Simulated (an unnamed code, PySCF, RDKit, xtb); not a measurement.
**Solving SiHF3, step by step**

Given the formula SiHF3 and nothing else, which arrangement of the atoms is the most stable in the gas at 298.15 K, and what are its properties?

Plan: many cheap relaxations first (GFN2-xTB), then density-functional screening, relaxation at B3LYP/6-31G*, vibrations and a final energy. The numbers are computed, not measured.

**1. Possible bonding patterns**

A program enumerates the bonding patterns with one Lewis structure each (two rings at most, one unusual centre or charged pair), with their diastereomers. O–O, O–halogen and N–halogen bonds and N–N–N chains are not drawn. That gives 1 candidate.

```csv
label,SMILES,spin
c591,F[SiH](F)F,singlet
```

Candidates are built by distance geometry, with a force field where one applies, in up to four conformers (letters a to d). 6 starts with atoms placed at random are added, to find patterns that the rules miss.

**2. First filter: tight binding**

All 7 starts are relaxed the same way. One of them, c591a (enumerated, embedded by distance geometry and MMFF94), in full:

Contents of start.xyz:

```xyz
5
c591a
F     -1.291093    -2.507678    -0.026949
F     -0.197405    -2.763227     2.313410
F     -0.630922    -0.419668     1.337173
Si    -1.209052    -1.916384     1.463161
H     -2.534995    -1.893557     2.112489
```

Started as:

```bash
$ xtb start.xyz --gfn 2 --opt
```

The log of the run, cut to the lines that bear on the results:

```text
* xtb version 6.7.1
[...]
          :  # basis functions                  23          :
[...]
          :  # electrons                        26          :
[...]
          :  Hamiltonian                  GFN2-xTB          :
[...]
          :  net charge                          0          :
          :  unpaired electrons                  0          :
[...]
   *** convergence criteria satisfied after 11 iterations ***
[...]
   *** GEOMETRY OPTIMIZATION CONVERGED AFTER 7 ITERATIONS ***
[...]
   *** convergence criteria satisfied after 3 iterations ***
[...]
         ::                     SUMMARY                     ::
         :::::::::::::::::::::::::::::::::::::::::::::::::::::
         :: total energy             -16.629472405630 Eh    ::
         :: gradient norm              0.000485816566 Eh/a0 ::
         :: HOMO-LUMO gap              8.452456544695 eV    ::
         ::.................................................::
         :: SCC energy               -16.686537681383 Eh    ::
         :: -> isotropic ES            0.047966393428 Eh    ::
         :: -> anisotropic ES         -0.000479569092 Eh    ::
         :: -> anisotropic XC         -0.003718905896 Eh    ::
         :: -> dispersion             -0.001893026446 Eh    ::
         :: repulsion energy           0.057065275753 Eh    ::
         :: add. restraining           0.000000000000 Eh    ::
         :: total charge              -0.000000000000 e     ::
         :::::::::::::::::::::::::::::::::::::::::::::::::::::
[...]
        13        2.0000           -0.5005053             -13.6194 (HOMO)
        14                         -0.1898833              -5.1670 (LUMO)
[...]
     #   Z          covCN         q      C6AA      α(0)
     1   9 F        0.705    -0.225    11.506     4.005
     2   9 F        0.705    -0.225    11.508     4.006
     3   9 F        0.705    -0.225    11.506     4.005
     4  14 Si       3.042     0.680   157.246    27.242
     5   1 H        0.926    -0.005     3.152     2.776
[...]
     #   Z sym  total        # sym  WBO       # sym  WBO       # sym  WBO
 ---------------------------------------------------------------------------
     1   9 F    1.251 --     4 Si   1.134
     2   9 F    1.251 --     4 Si   1.134
     3   9 F    1.251 --     4 Si   1.134
     4  14 Si   4.287 --     3 F    1.134     1 F    1.134     2 F    1.134
                             5 H    0.885
     5   1 H    1.000 --     4 Si   0.885
 ---------------------------------------------------------------------------
[...]
molecular dipole:
                 x           y           z       tot (Debye)
 q only:       -0.706       0.003       0.340
   full:       -0.796       0.003       0.383       2.246
molecular quadrupole (traceless):
[...]
          | TOTAL ENERGY              -16.629472405630 Eh   |
          | GRADIENT NORM               0.000485816566 Eh/α |
          | HOMO-LUMO GAP               8.452456544695 eV   |
           -------------------------------------------------
[...]
```

**3. Distinct minima at GFN2-xTB**

5 of the 7 relaxations converged; 2 ended on a minimum already found. 

```csv
label,start,SMILES after,spin,energy (kcal/mol),note
c591a,drawn,F[SiH](F)F,singlet,0.0,
c909,random,[FH].[F][Si][F] ‡,singlet,81.1,fell apart
c718,random,[FH].[F][Si][F] ‡,singlet,81.1,fell apart
```

‡ marks the bonded skeleton alone, with all bonds drawn single: no Lewis structure was assigned that passes a check against the bond lengths.

**4. Second filter: single points**

A choice of the minima (the low ones first, few conformers of a pattern, up to a cap) and the lowest that fell apart get a single point at r2SCAN-D4/def2-SVP on the tight-binding geometry, and one at HF/STO-3G for comparison. The lowest singlets are also tried as triplets at the same geometry (label ending in t). The first, c591a:

Contents of input.yaml:

```yaml
crystal:
  periodic: [false, false, false]
  atoms:
    - {symbol: F, position_ang: [-1.266448, -2.497647, 0.015529]}
    - {symbol: F, position_ang: [-0.183977, -2.749231, 2.273174]}
    - {symbol: F, position_ang: [-0.619596, -0.459737, 1.332484]}
    - {symbol: Si, position_ang: [-1.253857, -1.899797, 1.478585]}
    - {symbol: H, position_ang: [-2.539589, -1.894103, 2.099510]}
basis:
  gaussian: {orbitals: def2-SVP}
hamiltonian: {xc: r2scan, dispersion: d4}
scf: {lower_state_search: "off"}
```

Started as:

```bash
$ dft run input.yaml --threads 1 --pin off --max-ram 2610MiB --events-out events.jsonl --progress --plain --runs-dir runs
```

The log of the run:

```text
Warning: RAYON_NUM_THREADS=1 ignored (pool sized by the plan → 1); use --threads N
Functional definition: r2SCAN
  name "r2SCAN"
  parameter k0 = 0.174
  parameter k1 = 0.065
  parameter a1 = 4.9479
  exchange = r2scan_x(k0 = k0, k1 = k1, a1 = a1)
  correlation = r2scan_c
these checks for a lower state are left out or cut short: stability, starts, cluster_reference, orbital_swaps, neighbouring_geometries, increment
698 factors; their error is unknown
mean field evaluation 1: about -16033.0134 eV, gradient 4.8e1 eV
mean field evaluation 2: about -16027.3985 eV, gradient 7.8e1 eV
mean field evaluation 4: about -16036.3024 eV, gradient 3.3e-1 eV
mean field evaluation 8: about -16036.2536 eV, gradient 1.2e-2 eV
mean field -16036.25355254 eV, -589.3214482927 hartree, gradient 7.5e-6 eV, S^2 0.000000; 0 other end points of the search recorded, 0 dependent functions left out
reference -16036.25355928 eV, -589.3214485405 hartree; 21, 21 occupied and 44, 44 virtual orbitals, 698 factors
Total energy: -16036.26956030 eV, -589.3220365671 hartree
Checks for a lower state left out: stability, starts, cluster_reference, orbital_swaps, neighbouring_geometries, increment
```

Wall time 0.64 s (1 thread of Intel Xeon 6975P-C (Granite Rapids), shared host).

Relative energies in kcal/mol, each column from its lowest structure that stays in one piece:

```csv
label,SMILES,spin,GFN2-xTB,HF/STO-3G,r2SCAN-D4/def2-SVP
c591a,F[SiH](F)F,singlet,0.0,0.0,0.0
c909,[FH].[F][Si][F] ‡,singlet,81.1,55.8,69.6
c591at,F[SiH](F)F,triplet,–,–,235.3
```

‡ marks the bonded skeleton alone, with all bonds drawn single: no Lewis structure was assigned that passes a check against the bond lengths.

**5. Third filter: density-functional geometries**

2 candidates are relaxed at B3LYP/6-31G* (chosen among the lowest in one piece, with other spins of them). The first, c591a:

Changes to input.yaml since step 4:

```diff
@@ -1 +1,4 @@
+basis:
+  gaussian:
+    orbitals: 6-31G_st_-spherical.json
 crystal:
@@ -8,5 +11,8 @@
     - {symbol: H, position_ang: [-2.539589, -1.894103, 2.099510]}
-basis:
-  gaussian: {orbitals: def2-SVP}
-hamiltonian: {xc: r2scan, dispersion: d4}
-scf: {lower_state_search: "off"}
+total_charge: 0
+hamiltonian:
+  xc: {name: B3LYP}
+scf:
+  lower_state_search: off
+relax:
+  f_tol: 0.003
```

The basis set 6-31G* is read from a file made from the Basis Set Exchange's data (not shown).

Started as:

```bash
$ dft run input.yaml --threads 1 --pin off --max-ram 2610MiB --events-out events.jsonl --progress --plain --runs-dir runs
```

The log of the run, cut to the lines that bear on the results:

```text
Warning: RAYON_NUM_THREADS=1 ignored (pool sized by the plan → 1); use --threads N
[...]
Functional definition: B3LYP
  name "B3LYP"
[...]
611 factors; integrals over basis functions are off by at most 3.8e-4 eV
[...]
mean field -16049.10544267 eV, -589.7937465438 hartree, gradient 4.8e-6 eV, S^2 0.000000; 0 other end points of the search recorded, 0 dependent functions left out
[...]
reference -16049.10563858 eV, -589.7937537433 hartree; 21, 21 occupied and 41, 41 virtual orbitals, 611 factors
relax step   1: F+E_penalty+E_count = -16049.10544267 eV  Δ(F+E_penalty+E_count) = +0.000e0 eV  max|allowed force component| = 1.106e0 eV/Å  Δτ_max = 0.0000 Å  (12 SCF iters, accepted)
[...]
relax step   4: F+E_penalty+E_count = -16049.17022127 eV  Δ(F+E_penalty+E_count) = -1.397e-4 eV  max|allowed force component| = 2.522e-2 eV/Å  Δτ_max = 0.0028 Å  (12 SCF iters, accepted)
[...]
relax step   5: F+E_penalty+E_count = -16049.17023343 eV  Δ(F+E_penalty+E_count) = -1.216e-5 eV  max|allowed force component| = 2.959e-4 eV/Å  Δτ_max = 0.0004 Å  (12 SCF iters, accepted)
Total energy: -16049.17042953 eV, -589.7961347667 hartree
Atom 0 at    -1.296576    -2.514841    -0.005823 Å, force     0.000036    -0.000276     0.000013 eV/Å
Atom 1 at    -0.185433    -2.771342     2.305618 Å, force     0.000087    -0.000137    -0.000075 eV/Å
Atom 2 at    -0.634298    -0.422148     1.344997 Å, force     0.000013     0.000102     0.000156 eV/Å
Atom 3 at    -1.213474    -1.899880     1.459495 Å, force     0.000011     0.000296    -0.000161 eV/Å
Atom 4 at    -2.533687    -1.892304     2.094994 Å, force    -0.000147     0.000016     0.000067 eV/Å
Dipole moment:    -0.255109     0.001437     0.122820 e Å
Checks for a lower state left out: stability, starts, cluster_reference, orbital_swaps, neighbouring_geometries, increment
```

Run time: 3.9 s. Hardware: 1 thread of Intel Xeon 6975P-C (Granite Rapids), shared host.

Energy change by step (eV): 0.0000, -0.0494, -0.0646, -0.0648, -0.0648.

After the run. Bond lengths: F1–Si4 1.591 Å, F2–Si4 1.591 Å, F3–Si4 1.591 Å, Si4–H5 1.465 Å. Angles: F1–Si4–F2 108.2°, F1–Si4–F3 108.2°, F2–Si4–F3 108.2°, F1–Si4–H5 110.8°, F2–Si4–H5 110.8°, F3–Si4–H5 110.8°.

**6. The relaxed candidates**

```csv
label,spin,r2SCAN-D4/def2-SVP (kcal/mol),"B3LYP/6-31G*, relaxed (kcal/mol)",time,note
c591a,singlet,0.0,0.0,3.9 s,
c591at,triplet,235.3,103.7,76 s,fell apart (F[Si](F)F.[H])
```

c591a: Bond lengths: F1–Si4 1.591 Å, F2–Si4 1.591 Å, F3–Si4 1.591 Å, Si4–H5 1.465 Å. Angles: F1–Si4–F2 108.2°, F1–Si4–F3 108.2°, F2–Si4–F3 108.2°, F1–Si4–H5 110.8°, F2–Si4–H5 110.8°, F3–Si4–H5 110.8°.

c591at: Bond lengths: F1–Si4 1.602 Å, F2–Si4 1.602 Å, F3–Si4 1.602 Å. Angles: F1–Si4–F2 107.9°, F1–Si4–F3 107.9°, F2–Si4–F3 107.9°.

**7. Are they minima? Harmonic frequencies**

The lowest few in one piece go on as finalists (c591at drops out). Harmonic vibrations at B3LYP/6-31G* test each finalist and give the zero-point energy and the thermal terms. The first, c591a:

Contents of input.yaml:

```yaml
crystal:
  periodic: [false, false, false]
  atoms:
    - {symbol: F, position_ang: [-1.296576, -2.514841, -0.005823]}
    - {symbol: F, position_ang: [-0.185433, -2.771342, 2.305618]}
    - {symbol: F, position_ang: [-0.634298, -0.422148, 1.344997]}
    - {symbol: Si, position_ang: [-1.213474, -1.899880, 1.459495]}
    - {symbol: H, position_ang: [-2.533687, -1.892304, 2.094994]}
basis:
  gaussian:
    orbitals: 6-31G_st_-spherical.json
hamiltonian:
  xc: {name: B3LYP}
scf:
  lower_state_search: "off"
phonons: {}
```

The basis set 6-31G* is read from a file made from the Basis Set Exchange's data (not shown).

Started as:

```bash
$ dft run input.yaml --threads 1 --pin off --max-ram 2610MiB --events-out events.jsonl --progress --plain --runs-dir runs
```

The log of the run, cut to the lines that bear on the results:

```text
Warning: RAYON_NUM_THREADS=1 ignored (pool sized by the plan → 1); use --threads N
[... 2 set-up lines as earlier in the session ...]
[...]
618 factors; integrals over basis functions are off by at most 4.2e-4 eV
[...]
mean field -16049.17023495 eV, -589.7961276161 hartree, gradient 5.9e-6 eV, S^2 0.000000; 0 other end points of the search recorded, 0 dependent functions left out
[...]
reference -16049.17043104 eV, -589.7961348224 hartree; 21, 21 occupied and 41, 41 virtual orbitals, 618 factors
[...]
618 factors; integrals over basis functions are off by at most 4.2e-4 eV
[...]
mean field -16049.17022599 eV, -589.7961272869 hartree, gradient 1.0e-6 eV, S^2 0.000000; 0 other end points of the search recorded, 0 dependent functions left out
[...]
reference -16049.17042208 eV, -589.7961344931 hartree; 21, 21 occupied and 41, 41 virtual orbitals, 618 factors
[...]
mean field -16049.17021604 eV, -589.7961269213 hartree, gradient 2.2e-6 eV, S^2 0.000000; 0 other end points of the search recorded, 0 dependent functions left out
[...]
reference -16049.17041212 eV, -589.7961341271 hartree; 21, 21 occupied and 41, 41 virtual orbitals, 618 factors
Total energy: -16049.17043104 eV, -589.7961348224 hartree
Atom 0 at    -1.296576    -2.514841    -0.005823 Å, force     0.000036    -0.000283     0.000006 eV/Å
Atom 1 at    -0.185433    -2.771342     2.305618 Å, force     0.000076    -0.000131    -0.000084 eV/Å
Atom 2 at    -0.634298    -0.422148     1.344997 Å, force     0.000012     0.000098     0.000156 eV/Å
Atom 3 at    -1.213474    -1.899880     1.459495 Å, force     0.000026     0.000303    -0.000144 eV/Å
Atom 4 at    -2.533687    -1.892304     2.094994 Å, force    -0.000150     0.000013     0.000066 eV/Å
Dipole moment:    -0.255110     0.001437     0.122819 e Å
Vibrations: 296.84 296.87 413.92 853.14 858.28 858.30 1026.28 1026.30 2393.75 cm⁻¹, zero-point energy 0.497405 eV
Checks for a lower state left out: stability, starts, cluster_reference, orbital_swaps, neighbouring_geometries, increment
```

Run time: 20 s. Hardware: 1 thread of Intel Xeon 6975P-C (Granite Rapids), shared host.

**8. Zero-point energy and free-energy terms**

At 298.15 K and 1 atm, ideal gas, rigid rotor and harmonic oscillator:

```csv
label,SMILES,spin,point group,lowest mode (cm⁻¹),zero-point (kcal/mol),G − E (kcal/mol)
c591a,F[SiH](F)F,singlet,C3v,297,11.5,-5.1
```

**9. Energies at the top level**

Single points at CCSD(T)/def2-TZVPP on the refined geometries decide the order.

c591a, CCSD(T)/def2-TZVPP:

Changes to input.yaml since step 7:

```diff
@@ -10,7 +10,5 @@
   gaussian:
-    orbitals: 6-31G_st_-spherical.json
-hamiltonian:
-  xc: {name: B3LYP}
-scf:
-  lower_state_search: "off"
-phonons: {}
+    orbitals: def2-TZVPP
+correlation:
+  method: ccsd_t
+  frozen_orbitals: {F: 1, H: 0, Si: 5}
```

Started as:

```bash
$ dft run input.yaml --threads 1 --pin off --max-ram 2610MiB --events-out events.jsonl --progress --plain --runs-dir runs
```

The log of the run, cut to the lines that bear on the results:

```text
Warning: RAYON_NUM_THREADS=1 ignored (pool sized by the plan → 1); use --threads N
Functional definition: HF
  name "HF"
[...]
942 factors; integrals over basis functions are off by at most 6.5e-4 eV
[...]
mean field -16005.66323620 eV, -588.1972749020 hartree, gradient 3.0e-6 eV, S^2 0.000000; 0 other end points of the search recorded, 0 dependent functions left out
8 core orbitals not correlated: weight in the atoms' cores, before any rotation towards them, 1.000 or more for the frozen orbitals, at most 0.000 for the correlated occupied ones
reference -16005.66323620 eV, -588.1972749020 hartree; 13, 13 occupied and 128, 128 virtual orbitals, 942 factors
second order -23.54633193 eV of doubles, -0.00000000 eV of singles
cycle   1  -23.19336667 eV  change    3.5e-1 eV  update   9.5e-2
[...]
cycle   9  -23.72778782 eV  change    1.7e-6 eV  update   6.7e-6
perturbative correction -0.65634290 eV, -0.0241201567 hartree
Total energy: -16030.04736692 eV, -589.0933751778 hartree
```

It took 18 s on 1 thread of Intel Xeon 6975P-C (Granite Rapids), shared host; peak memory 1.1 GiB.

**10. Putting it together**

Energies in kcal/mol from c591a; G adds the thermal terms to the CCSD(T)/def2-TZVPP energy. The columns left of the relaxed level are at the tight-binding geometries.

```csv
label,SMILES,spin,GFN2-xTB,HF/STO-3G,r2SCAN-D4/def2-SVP,B3LYP/6-31G*,HF/def2-TZVPP,MP2/def2-TZVPP,CCSD(T)/def2-TZVPP,G,share at equilibrium,T1
c591a,F[SiH](F)F,singlet,0.0,0.0,0.0,0.0,0.0,0.0,0.0,0.0,100.0 %,0.012
```

Lowest found: c591a, `F[SiH](F)F`, a singlet of point group C3v. Bond lengths: F1–Si4 1.591 Å, F2–Si4 1.591 Å, F3–Si4 1.591 Å, Si4–H5 1.465 Å. Angles: F1–Si4–F2 108.2°, F1–Si4–F3 108.2°, F2–Si4–F3 108.2°, F1–Si4–H5 110.8°, F2–Si4–H5 110.8°, F3–Si4–H5 110.8°.

```xyz
5

F    -1.2966   -2.5148   -0.0058
F    -0.1854   -2.7713    2.3056
F    -0.6343   -0.4221    1.3450
Si   -1.2135   -1.8999    1.4595
H    -2.5337   -1.8923    2.0950
```

**11. Density, orbitals and dipole (PBE0/def2-TZVPD)**

Contents of input.yaml:

```yaml
basis:
  gaussian: {orbitals: def2-TZVPD}
crystal:
  periodic: [false, false, false]
  atoms:
    - symbol: F
      position_ang: [-1.296576, -2.514841, -0.005823]
    - symbol: F
      position_ang: [-0.185433, -2.771342, 2.305618]
    - symbol: F
      position_ang: [-0.634298, -0.422148, 1.344997]
    - symbol: Si
      position_ang: [-1.213474, -1.899880, 1.459495]
    - symbol: H
      position_ang: [-2.533687, -1.892304, 2.094994]
hamiltonian: {xc: pbe0}
output: {forces: true, orbitals: {seedname: orbitals}}
```

Started as:

```bash
$ dft run input.yaml --threads 1 --pin off --max-ram 2610MiB --events-out events.jsonl --progress --plain --runs-dir runs
```

The log of the run, cut to the lines that bear on the results:

```text
Warning: RAYON_NUM_THREADS=1 ignored (pool sized by the plan → 1); use --threads N
Functional definition: PBE0
  name "PBE0"
[...]
938 factors; their error is unknown
[...]
mean field -16042.96330319 eV, -589.5680270812 hartree, gradient 5.3e-5 eV, S^2 0.000000; 0 other end points of the search recorded, 0 dependent functions left out
[...]
reference -16042.96334609 eV, -589.5680286578 hartree; 21, 21 occupied and 151, 151 virtual orbitals, 938 factors
Total energy: -16042.96334609 eV, -589.5680286578 hartree
Atom 0 at    -1.296576    -2.514841    -0.005823 Å, force     0.040586     0.266599     0.633793 eV/Å
Atom 1 at    -0.185433    -2.771342     2.305618 Å, force    -0.441609     0.378074    -0.369452 eV/Å
Atom 2 at    -0.634298    -0.422148     1.344997 Å, force    -0.246859    -0.641265     0.047690 eV/Å
Atom 3 at    -1.213474    -1.899880     1.459495 Å, force     0.560826    -0.002923    -0.270127 eV/Å
Atom 4 at    -2.533687    -1.892304     2.094994 Å, force     0.087056    -0.000485    -0.041904 eV/Å
Dipole moment:    -0.271929     0.001534     0.130917 e Å
```

Run time: 2.8 s. Hardware: 1 thread of Intel Xeon 6975P-C (Granite Rapids), shared host.

**12. Frequencies after a tight-binding relaxation (GFN2-xTB)**

Contents of start.xyz:

```xyz
5
c591a
F     -1.296576    -2.514841    -0.005823
F     -0.185433    -2.771342     2.305618
F     -0.634298    -0.422148     1.344997
Si    -1.213474    -1.899880     1.459495
H     -2.533687    -1.892304     2.094994
```

Started as:

```bash
$ xtb start.xyz --gfn 2 --ohess tight
```

The log of the run, cut to the lines that bear on the results:

```text
* xtb version 6.7.1
[...]
          :  # basis functions                  23          :
[...]
          :  # electrons                        26          :
[...]
          :  Hamiltonian                  GFN2-xTB          :
[...]
          :  net charge                          0          :
          :  unpaired electrons                  0          :
[...]
   *** convergence criteria satisfied after 11 iterations ***
[...]
   *** GEOMETRY OPTIMIZATION CONVERGED AFTER 7 ITERATIONS ***
[...]
   *** convergence criteria satisfied after 3 iterations ***
[...]
         ::                     SUMMARY                     ::
         :::::::::::::::::::::::::::::::::::::::::::::::::::::
         :: total energy             -16.629473688237 Eh    ::
         :: gradient norm              0.000029785191 Eh/a0 ::
         :: HOMO-LUMO gap              8.463484323282 eV    ::
         ::.................................................::
         :: SCC energy               -16.686650687293 Eh    ::
         :: -> isotropic ES            0.047934221522 Eh    ::
         :: -> anisotropic ES         -0.000478112052 Eh    ::
         :: -> anisotropic XC         -0.003715773099 Eh    ::
         :: -> dispersion             -0.001893204584 Eh    ::
         :: repulsion energy           0.057176999057 Eh    ::
         :: add. restraining           0.000000000000 Eh    ::
         :: total charge               0.000000000000 e     ::
         :::::::::::::::::::::::::::::::::::::::::::::::::::::
[...]
        13        2.0000           -0.5004249             -13.6173 (HOMO)
        14                         -0.1893975              -5.1538 (LUMO)
[...]
     #   Z          covCN         q      C6AA      α(0)
     1   9 F        0.705    -0.225    11.506     4.005
     2   9 F        0.705    -0.225    11.506     4.005
     3   9 F        0.705    -0.225    11.506     4.005
     4  14 Si       3.042     0.680   157.246    27.242
     5   1 H        0.926    -0.006     3.155     2.778
[...]
          | TOTAL ENERGY              -16.629473688236 Eh   |
          | TOTAL ENTHALPY            -16.607137673850 Eh   |
          | TOTAL FREE ENERGY         -16.639731745327 Eh   |
          | GRADIENT NORM               0.000029847059 Eh/α |
[...]
```

[end of part 1 of 2]
